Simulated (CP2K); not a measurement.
**KI (Potassium Iodide) at GFN1-xTB**

What is the vertical ionisation energy of KI (Potassium Iodide) at GFN1-xTB? 

Program for the calculation: CP2K 2026.2.

16 further runs of the same task are left out: 12 that didn't finish, 4 set aside as unsound or not needed.

**What is known from experiment.**

The equilibrium K–I distance is 5.7596 a₀ (about 3.0 Å) in a reference compilation [2]; as an equilibrium value, it compares directly with the minimum of a calculated potential curve. Other compiled values are a dipole moment of 10.82 D [3] and an electron affinity of 0.728 ± 0.01 eV [1].

The compiled bond energy is 326 kJ/mol [5]. Spin-orbit coupling lowers the ground level of the free iodine atom by about 0.3 eV, so a calculation that omits it overestimates the energy of dissociation into neutral atoms by about 30 kJ/mol. The enthalpy of formation of the gas from the elements at 298 K is −29.8 kcal/mol, an older compiled value [6].

For dissociation into K⁺ and I⁻, two compiled well depths disagree: 4.601 eV [4] and 0.1622 a.u., or about 4.4 eV [2]. The first is preferable, because the bond energy above, combined with the ionisation energy of potassium and the electron affinity of iodine, leads to about 4.7 eV. The second is an old value, a few percent too low.

Two further values are doubtful. The appearance potential of KI⁺ from the vapour, 8.2 ± 0.3 eV [7], lies about 1 eV above later ionisation energies. The ¹²⁷I quadrupole coupling, 60 MHz in magnitude [8], is an old, rough figure and probably too small.

Sources

[1] a printed reference work, on electron affinities of molecules and radicals
[2] a printed reference work, on semiempirical potential curves for alkali halide diatomics
[3] a printed reference work, on molecular shape, bond polarity and dipole moments
[4] a printed reference work, on ionic bond model for alkali halide molecules
[5] a printed reference work, on melting points, boiling points and bond dissociation energies
[6] a printed reference work, on thermodynamic tables of gaseous halides and elements
[7] a printed reference work, on appearance potentials of alkali halide vapours
[8] a printed reference work, on nuclear quadrupole coupling in diatomic halides

The runs below aren't set against these values.

**1. Starting point**

The species is KI (2 atoms), meant as a singlet with charge 0. SMILES: `[K][I]`. The bond length is the measured one.

Bond lengths: K1–I2 3.048 Å.

**2. A single-point energy at GFN1-xTB**

The input, job.inp:

```
&GLOBAL
  PROJECT_NAME job
  RUN_TYPE ENERGY
  PRINT_LEVEL MEDIUM
&END GLOBAL

&FORCE_EVAL
  METHOD QUICKSTEP
  &DFT
    &QS
      METHOD XTB
      EPS_DEFAULT 1.0E-10
      &XTB
        GFN_TYPE 1
        CHECK_ATOMIC_CHARGES F
      &END XTB
    &END QS
    ! isolated system
    &POISSON
      PERIODIC NONE
      POISSON_SOLVER ANALYTIC
    &END POISSON
    &SCF
      SCF_GUESS ATOMIC
      EPS_SCF 1.0E-06
      MAX_SCF 40
      &OT
        MINIMIZER DIIS
        PRECONDITIONER FULL_ALL
      &END OT
      &OUTER_SCF
        EPS_SCF 1.0E-06
        MAX_SCF 8
      &END OUTER_SCF
    &END SCF
    ! extra output
    &PRINT
      &MOMENTS
        PERIODIC F
        REFERENCE COM
        MAX_MOMENT 1
      &END MOMENTS
      &MO_CUBES
        NLUMO 3
        NHOMO -1
        WRITE_CUBE F
      &END MO_CUBES
      &HIRSHFELD OFF
      &END HIRSHFELD
    &END PRINT
  &END DFT
  &SUBSYS
    ! box in angstrom
    &CELL
      ABC 12 12 15
      PERIODIC NONE
    &END CELL
    &COORD
      K      0.000000     0.000000     0.000000
      I      0.000000     0.000000     3.047844
    &END COORD
    &TOPOLOGY
      &CENTER_COORDINATES
      &END CENTER_COORDINATES
    &END TOPOLOGY
  &END SUBSYS
&END FORCE_EVAL
```

Started as:

```bash
$ OMP_NUM_THREADS=1 cp2k.psmp job.inp > job.out
```

The program printed:

```text
CP2K| version string:                                       CP2K version 2026.2
 CP2K| Input file name                                                   job.inp

 GLOBAL| Basis set file name                                           BASIS_SET
 GLOBAL| Potential file name                                           POTENTIAL
 GLOBAL| Coordinate file name                                      __STD_INPUT__
 GLOBAL| Method name                                                        CP2K
 GLOBAL| Project name                                                        job
 GLOBAL| Run type                                                         ENERGY
 GLOBAL| FFT library                                                       FFTW3
 GLOBAL| Diagonalization library                                       ScaLAPACK
 GLOBAL| Global print level                                               MEDIUM
 GLOBAL| Total number of message passing processes                             1
 GLOBAL| Number of threads for this process                                    1
 GLOBAL| CPU model name                                                  UNKNOWN

 CELL| Volume [angstrom^3]:                                          2160.000000
 CELL| Vector a [angstrom]:      12.000     0.000     0.000   |a| =    12.000000
 CELL| Vector b [angstrom]:       0.000    12.000     0.000   |b| =    12.000000
 CELL| Vector c [angstrom]:       0.000     0.000    15.000   |c| =    15.000000
 CELL| Angle (b,c), alpha [degree]:                                    90.000000
 CELL| Angle (a,c), beta  [degree]:                                    90.000000
 CELL| Angle (a,b), gamma [degree]:                                    90.000000
 CELL| Numerically orthorhombic:                                             YES
 CELL| Periodicity                                                          NONE

 GENERATE|  Preliminary Number of Bonds generated:                             0
 GENERATE|  Achieved consistency in connectivity generation.

 xTB| Parameter file                                             xTB1_parameters
 xTB| Basis expansion STO-NG                                                   6
 xTB| Basis expansion STO-NG for Hydrogen                                      4
 xTB| Repulsive pair potential accuracy                               0.1000E-09
 xTB| Repulsive enhancement factor                                      0.000000
 xTB| Halogen interaction potential                                            T
 xTB| Halogen interaction potential cutoff radius                         20.000
 xTB| Nonbonded interactions                                                   F
 xTB| vdW potential type:                                              DFTD3(BJ)
 xTB| D3 Dispersion: Parameter                                         dftd3.dat
 xTB| Huckel constants ks kp kd                        1.850     2.250     2.000
 xTB| Huckel constants ksp k2sh                                  2.080     2.850
 xTB| Mataga-Nishimoto exponent                                            2.000
 xTB| Repulsion potential exponent                                         1.500
 xTB| Coordination number scaling kcn(s) kcn(p) kc     0.006    -0.003    -0.005
 xTB| Electronegativity scaling                                           -0.007
 xTB| Halogen potential scaling kxr kx2                          1.300     0.440
 xTB| SCC mixer:                                                       AUTO
 xTB| tblite accuracy:                                                 1.000E+00
 xTB| tblite SCC mixer damping:                                            0.400
 xTB| tblite SCC mixer iterations:                                           250
 xTB| tblite SCC mixer memory:                                               250
 xTB| tblite SCC mixer solver:                                         GVD
 xTB| tblite SCC mixer omega0:                                         1.000E-02
 xTB| tblite SCC mixer min weight:                                     1.000E+00
 xTB| tblite SCC mixer max weight:                                     1.000E+05
 xTB| tblite SCC mixer weight factor:                                  1.000E-02

 vdW POTENTIAL|                                                   Pair Potential
 vdW POTENTIAL|          DFT-D3 (Version 3.1)
 vdW POTENTIAL|          Potential Form: S. Grimme et al, JCP 132: 154104 (2010)
 vdW POTENTIAL|          BJ Damping: S. Grimme et al, JCC 32: 1456 (2011)
 vdW POTENTIAL|          Cutoff Radius [Bohr]:                             15.00
 vdW POTENTIAL|          s6 Scaling Factor:                               1.0000
 vdW POTENTIAL|          a1 Damping Factor:                               0.6300
 vdW POTENTIAL|          s8 Scaling Factor:                               2.4000
 vdW POTENTIAL|          a2 Damping Factor:                               5.0000
 vdW POTENTIAL|          Cutoff for CN calculation:                   0.1000E-05

 ATOMIC KIND INFORMATION

  1. Atomic kind: K                                     Number of atoms:       1

     Orbital Basis Set                                          Potassium_STO-6G

       Number of orbital shell sets:                                           2
       Number of orbital shells:                                               2
       Number of primitive Cartesian functions:                               12
       Number of Cartesian basis functions:                                    4
       Number of spherical basis functions:                                    4
       Norm type:                                                              2

     AE Potential information for                                      Potassium
       Gaussian exponent of the core charge distribution:               0.500000
       Electronic configuration (s p d ...):                       1   0   0   0

  2. Atomic kind: I                                     Number of atoms:       1

     Orbital Basis Set                                             Iodine_STO-6G

       Number of orbital shell sets:                                           3
       Number of orbital shells:                                               3
       Number of primitive Cartesian functions:                               18
       Number of Cartesian basis functions:                                   10
       Number of spherical basis functions:                                    9
       Norm type:                                                              2

     AE Potential information for                                         Iodine
       Gaussian exponent of the core charge distribution:               1.130646
       Electronic configuration (s p d ...):                       2   5   0   0

 MOLECULE KIND INFORMATION

 All atoms are their own molecule, skipping detailed information

 TOTAL NUMBERS AND MAXIMUM NUMBERS

  Total number of            - Atomic kinds:                                   2
                             - Atoms:                                          2
                             - Shell sets:                                     5
                             - Shells:                                         5
                             - Primitive Cartesian functions:                 30
                             - Cartesian basis functions:                     14
                             - Spherical basis functions:                     13

  Maximum angular momentum of the orbital basis functions:                     2

 MODULE QUICKSTEP: ATOMIC COORDINATES IN ANGSTROM

   Atom Kind Element         X             Y             Z       Z(eff)     Mass
      1    1 K    19      6.000000      6.000000      5.976078   1.0000  39.0983
      2    2 I    53      6.000000      6.000000      9.023922   7.0000 126.9045

 SCF PARAMETERS         Density guess:                                    ATOMIC
                        --------------------------------------------------------
                        max_scf:                                              40
                        max_scf_history:                                       0
                        max_diis:                                              4
                        --------------------------------------------------------
                        eps_scf:                                        1.00E-06
                        eps_scf_history:                                0.00E+00
                        eps_diis:                                       0.00E+00
                        eps_eigval:                                     1.00E-05
                        --------------------------------------------------------
                        level_shift [a.u.]:                             0.000000
                        --------------------------------------------------------
                        Outer loop SCF in use
                        No variables optimised in outer loop
                        eps_scf                                         1.00E-06
                        max_scf                                                8
                        No outer loop optimization
                        step_size                                       5.00E-01

 PW_GRID| Information for grid number                                          1
 PW_GRID| Cutoff [a.u.]                                                      1.0
 PW_GRID| spherical cutoff:                                                   NO
 PW_GRID|   Bounds   1             -6       5                Points:          12
 PW_GRID|   Bounds   2             -6       5                Points:          12
 PW_GRID|   Bounds   3             -7       7                Points:          15
 PW_GRID| Volume element (a.u.^3)   6.748         Volume (a.u.^3)     14576.4027
 PW_GRID| Grid span                                                    FULLSPACE

 POISSON| Solver                                                        ANALYTIC
 POISSON| Periodicity                                                       NONE

 Extrapolation method: initial_guess

 Number of electrons:                                                          8
 Number of occupied orbitals:                                                  4
 Number of molecular orbitals:                                                 4

 Number of orbital functions:                                                 13
 Number of independent orbital functions:                                     13

 SCF WAVEFUNCTION OPTIMIZATION

  ----------------------------------- OT ---------------------------------------
  Minimizer      : DIIS                : direct inversion
                                         in the iterative subspace
                                         using   7 DIIS vectors
                                         safer DIIS on
  Preconditioner : FULL_ALL            : diagonalization, state selective
  Precond_solver : DEFAULT
  stepsize       :    0.15000000                  energy_gap     :    0.08000000
  eps_taylor     :   0.10000E-15                  max_taylor     :             4
  ----------------------------------- OT ---------------------------------------

  Step     Update method      Time    Convergence         Total energy    Change
  ------------------------------------------------------------------------------
     1 OT DIIS     0.15E+00    0.0     0.21759553        -4.2424906352 -4.24E+00
     2 OT DIIS     0.15E+00    0.0     0.87148466        -3.7226571316  5.20E-01
     3 OT DIIS     0.15E+00    0.0     0.06427006        -4.2945347849 -5.72E-01
     4 OT DIIS     0.15E+00    0.0     0.02647184        -4.2985212063 -3.99E-03
     5 OT DIIS     0.15E+00    0.0     0.00221681        -4.2993590592 -8.38E-04
     6 OT DIIS     0.15E+00    0.0     0.00317515        -4.2993540550  5.00E-06
     7 OT DIIS     0.15E+00    0.0     0.00053161        -4.2993656386 -1.16E-05
     8 OT DIIS     0.15E+00    0.0     0.00044417        -4.2993657430 -1.04E-07
     9 OT DIIS     0.15E+00    0.0     0.00000658        -4.2993659438 -2.01E-07
    10 OT DIIS     0.15E+00    0.0     0.00000428        -4.2993659438 -3.12E-11
    11 OT DIIS     0.15E+00    0.0     0.00000040        -4.2993659438 -2.16E-11

  *** SCF run converged in    11 steps ***

  Core Hamiltonian energy:                                     -4.32695865776866
  Repulsive potential energy:                                   0.00664712157952
  Electronic energy:                                            0.02000244802551
  DFTB3 3rd order energy:                                       0.00125399430101
  Dispersion energy:                                           -0.00031084995527
  Correction for halogen bonding:                               0.00000000000000

  Total energy:                                                -4.29936594381788

  outer SCF iter =    1 RMS gradient =   0.40E-06 energy =         -4.2993659438
  outer SCF loop converged in   1 iterations or   11 steps

 MULLIKEN POPULATION ANALYSIS

  # Atom   Element   Kind        Atomic population                    Net charge
       1     K          1                 0.687516                      0.312484
       2     I          2                 7.312484                     -0.312484
 # Total charge                           8.000000                     -0.000000

 TB_DIPOLE| Dipole type                                             non-periodic
 TB_DIPOLE| Ref. Point [Bohr]      11.33835680      11.33835680      15.69619642
 TB_DIPOLE| Moment [a.u.]           0.00000000       0.00000000      -1.79977990
 TB_DIPOLE| Moment [Debye]          0.00000000       0.00000000      -4.57458376
 TB_DIPOLE| Derivative [a.u.]       0.00000000       0.00000000       0.00000000

 -------------------------------------------------------------------------------
 ----                             MULTIGRID INFO                            ----
 -------------------------------------------------------------------------------
 total grid count     :           930              cutoff [a.u.]            1.00

 PW_GRID| Information for grid number                                          2
 PW_GRID| Cutoff [a.u.]                                                      1.0
 PW_GRID| spherical cutoff:                                                   NO
 PW_GRID|   Bounds   1             -6       5                Points:          12
 PW_GRID|   Bounds   2             -6       5                Points:          12
 PW_GRID|   Bounds   3             -7       7                Points:          15
 PW_GRID| Volume element (a.u.^3)   6.748         Volume (a.u.^3)     14576.4027
 PW_GRID| Grid span                                                    FULLSPACE

 POISSON| Solver                                                        ANALYTIC
 POISSON| Periodicity                                                       NONE

  Eigenvalues of the occupied subspace spin            1
 ---------------------------------------------
      -0.78441005     -0.34146798     -0.33849908     -0.33849908
 Fermi Energy [eV] :   -9.211028

 ENERGY| Total FORCE_EVAL ( QS ) energy [hartree]             -4.299365943817878

 MEMORY| Estimated peak process memory [MiB]                                 151

 -------------------------------------------------------------------------------
 ----                             MULTIGRID INFO                            ----
 -------------------------------------------------------------------------------
 total grid count     :          1593              cutoff [a.u.]            1.00

 -------------------------------------------------------------------------------
 -                                                                             -
 -                                T I M I N G                                  -
 -                                                                             -
 -------------------------------------------------------------------------------
 SUBROUTINE                       CALLS  ASD         SELF TIME        TOTAL TIME
                                MAXIMUM       AVERAGE  MAXIMUM  AVERAGE  MAXIMUM
 CP2K                                 1  1.0    0.005    0.005    0.169    0.169
 qs_energies                          1  2.0    0.000    0.000    0.088    0.088
 scf_env_do_scf                       1  3.0    0.000    0.000    0.084    0.084
 scf_env_do_scf_inner_loop           11  4.0    0.001    0.001    0.080    0.080
 qs_init_subsys                       1  2.0    0.002    0.002    0.075    0.075
 qs_scf_new_mos                      11  5.0    0.000    0.000    0.074    0.074
 qs_scf_loop_do_ot                   11  6.0    0.000    0.000    0.074    0.074
 ot_scf_mini                         11  7.0    0.000    0.000    0.071    0.071
 dbcsr_multiply_generic             267 10.1    0.004    0.004    0.069    0.069
 qs_dispersion_pairpot_init           1  3.0    0.068    0.068    0.068    0.068
 ot_mini                             11  8.0    0.000    0.000    0.049    0.049
 qs_ot_get_derivative                11  9.0    0.000    0.000    0.039    0.039
 make_m2s                           534 11.1    0.002    0.002    0.028    0.028
 qs_ot_get_derivative_diag            9 10.0    0.000    0.000    0.025    0.025
 multiply_cannon                    267 11.1    0.012    0.012    0.020    0.020
 -------------------------------------------------------------------------------

 -------------------------------------------------------------------------------
```

Wall time 0.4 s (1 thread of Arm Neoverse V1, shared host).

(Part 1 of 2 ends here.)
